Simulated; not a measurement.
**C2F4 (SMILES FC(F)=C(F)F): HF/STO-3G**

What is the vertical ionisation energy of C2F4 at HF/STO-3G? 

The results are computed with an electronic-structure code.

41 further runs of the same task are left out: 41 set aside as unsound or not needed.

**What is known from experiment.**

Tetrafluoroethylene, C₂F₄: measured energies and geometry of the free molecule

These values for gaseous C₂F₄ come from reference works. Dissociative photoionization gives 0 K onsets of 13.717 ± 0.007 eV for CF₃⁺ + CF, 13.740 ± 0.01 eV for CF⁺ + CF₃ and 14.16 ± 0.04 eV for CF₂⁺ + CF₂ [1]. The first two channels differ only in which fragment carries the charge, so their separation of 0.023 eV is the difference between the ionization energies of CF and CF₃. The 0 K onset for CF⁺ + CF₂ + F is 17.39 ± 0.06 eV [1]. It lies 3.65 eV above that for CF⁺ + CF₃, which corresponds to the energy needed to remove F from CF₃. Loss of F from excited states, giving C₂F₃⁺, sets in at 15.88 ± 0.03 eV [1]; this onset is better taken as an upper limit to the ground-state reaction energy than as that energy itself.

The first ionization potential is 10.12 eV [2], close to the well-known adiabatic value. A vertical energy calculated at the neutral geometry lies higher, because the C=C bond lengthens on ionization.

The C–F bond length from gas electron diffraction is 1.319 Å [5]. The F–C–F angle is given as 112.4° [4] and as 114° [3]; the latter is an older, rounded value, and the former is preferred.

The compiled formation enthalpies are doubtful. They are −155.5 kcal/mol at 298.15 K and −154.68 kcal/mol at 0 K [7], and −650.6 kJ/mol [6], which is the 298.15 K value in other units and not independent support. All are old and not negative enough: the usual room-temperature value is now about −675 kJ/mol.

Sources

[1] a printed reference work, on dissociative photoionization thermochemistry of fluorinated ethenes
[2] a printed reference work, on ionization potentials of molecular species
[3] a printed reference work, on bond angles and electron pair repulsion in molecules
[4] a printed reference work, on molecular geometry and bond angles from electron pair domains
[5] a printed reference work, on gas-phase molecular structures of organic and organometallic molecules
[6] a printed reference work, on thermochemistry of gases and solids in plasma processing
[7] a printed reference work, on thermochemical properties of small carbon compounds

This is context; the session makes no direct comparison.

## Step 1: The structure to begin with

C2F4: 6 atoms, total charge 0, spin state singlet. SMILES: `FC(F)=C(F)F`. Geometry: relaxed at PBE0-D4/def2-TZVP.

Bond lengths: F1–C2 1.310 Å, C2–F3 1.310 Å, C2–C4 1.320 Å, C4–F5 1.310 Å, C4–F6 1.310 Å. Angles: F1–C2–F3 113.3°, F1–C2–C4 123.4°, F3–C2–C4 123.4°, C2–C4–F5 123.4°, C2–C4–F6 123.4°, F5–C4–F6 113.3°.

## Step 2: A single-point energy at HF/STO-3G

Input file job.yaml:

```yaml
crystal:
  periodic: [false, false, false]
  atoms:
    - symbol: F
      position_ang: [1.169200, -1.134500, -0.708000]
    - symbol: C
      position_ang: [0.202500, -0.640200, 0.025700]
    - symbol: F
      position_ang: [-0.337500, -1.520600, 0.832300]
    - symbol: C
      position_ang: [-0.188400, 0.618800, -0.041100]
    - symbol: F
      position_ang: [0.351500, 1.499300, -0.847600]
    - symbol: F
      position_ang: [-1.155200, 1.113100, 0.692600]
basis:
  gaussian: {orbitals: STO-3G}
total_charge: 0
hamiltonian: {xc: hf}
accuracy: high
output: {orbitals: {seedname: orbitals}}
```

Launch:

```sh
$ dft run job.yaml --threads 1 --pin off --max-ram 3480MiB --events-out events.jsonl --progress --plain --runs-dir runs
```

Log:

```text
Warning: RAYON_NUM_THREADS=1 ignored (pool sized by the plan → 1); use --threads N
Functional definition: HF
  name "HF"
  exchange = exact_x
  correlation = 0
607 factors; integrals over basis functions are off by at most 3.8e-8 eV
mean field evaluation 1: about -12699.9745 eV, gradient 3.7e1 eV
mean field evaluation 2: about -12700.2348 eV, gradient 3.7e1 eV
mean field evaluation 4: about -12704.8945 eV, gradient 2.3e0 eV
mean field evaluation 8: about -12704.9222 eV, gradient 1.2e-5 eV
mean field -12704.92217501 eV, -466.8972782259 hartree, gradient 1.9e-8 eV, S^2 0.000000; 0 other end points of the search recorded, 0 dependent functions left out
reference -12704.92217501 eV, -466.8972782259 hartree; 24, 24 occupied and 6, 6 virtual orbitals, 607 factors
Total energy: -12704.92217501 eV, -466.8972782259 hartree
```

Run time: 0.24 s. Hardware: 1 thread of Arm Neoverse V1, shared host.

## Step 3: The doublet cation at the same level

Input file molecule.yaml:

```yaml
crystal:
  periodic: [false, false, false]
  atoms:
    - {symbol: F, position_ang: [1.169200, -1.134500, -0.708000]}
    - {symbol: C, position_ang: [0.202500, -0.640200, 0.025700]}
    - {symbol: F, position_ang: [-0.337500, -1.520600, 0.832300]}
    - {symbol: C, position_ang: [-0.188400, 0.618800, -0.041100]}
    - {symbol: F, position_ang: [0.351500, 1.499300, -0.847600]}
    - {symbol: F, position_ang: [-1.155200, 1.113100, 0.692600]}
basis:
  gaussian:
    orbitals: STO-3G
total_charge: 1
magnetization:
  spin_polarized: true
  initial_magnetization: 1
hamiltonian:
  xc: hf
accuracy: high
output: {orbitals: {seedname: orbitals}}
```

Launch:

```sh
$ dft run molecule.yaml --threads 1 --pin off --max-ram 3480MiB --events-out events.jsonl --progress --plain --runs-dir runs
```

Log:

```text
Warning: RAYON_NUM_THREADS=1 ignored (pool sized by the plan → 1); use --threads N
Functional definition: HF
  name "HF"
  exchange = exact_x
  correlation = 0
607 factors; integrals over basis functions are off by at most 3.8e-8 eV
mean field evaluation 1: about -12689.4315 eV, gradient 3.5e1 eV
mean field evaluation 2: about -12689.6494 eV, gradient 3.6e1 eV
mean field evaluation 4: about -12697.8428 eV, gradient 2.0e0 eV
mean field evaluation 8: about -12697.8996 eV, gradient 8.7e-4 eV
mean field -12697.89963084 eV, -466.6392044878 hartree, gradient 1.6e-8 eV, S^2 0.752439; 0 other end points of the search recorded, 0 dependent functions left out
reference -12697.89963084 eV, -466.6392044878 hartree; 24, 23 occupied and 6, 7 virtual orbitals, 607 factors
Total energy: -12697.89963084 eV, -466.6392044878 hartree
```

Run time: 0.38 s. Hardware: 1 thread of Arm Neoverse V1, shared host.

## Step 4: Summary of results

At HF/STO-3G:

| quantity | value |
| --- | --- |
| singlet C2F4: total energy | -466.89728 Eh |
| singlet C2F4: HOMO energy | -7.33 eV |
| singlet C2F4: LUMO energy | 8.37 eV |
| singlet C2F4: HOMO–LUMO gap | 15.70 eV |
| doublet cation: total energy | -466.63920 Eh |
| doublet cation: HOMO energy (highest over α and β) | -17.57 eV |
| doublet cation: LUMO energy (lowest over α and β) | -6.69 eV |
| doublet cation: ⟨S²⟩ | 0.752 |
| vertical ionisation energy (to the doublet cation) | 7.023 eV |

In words: Removing an electron at fixed nuclei costs 7.02 eV (162 kcal/mol). The negative HOMO energy of the first species, 7.33 eV, lies 0.30 eV above that difference. In a minimal basis such a difference can be off by several eV, whatever the method.
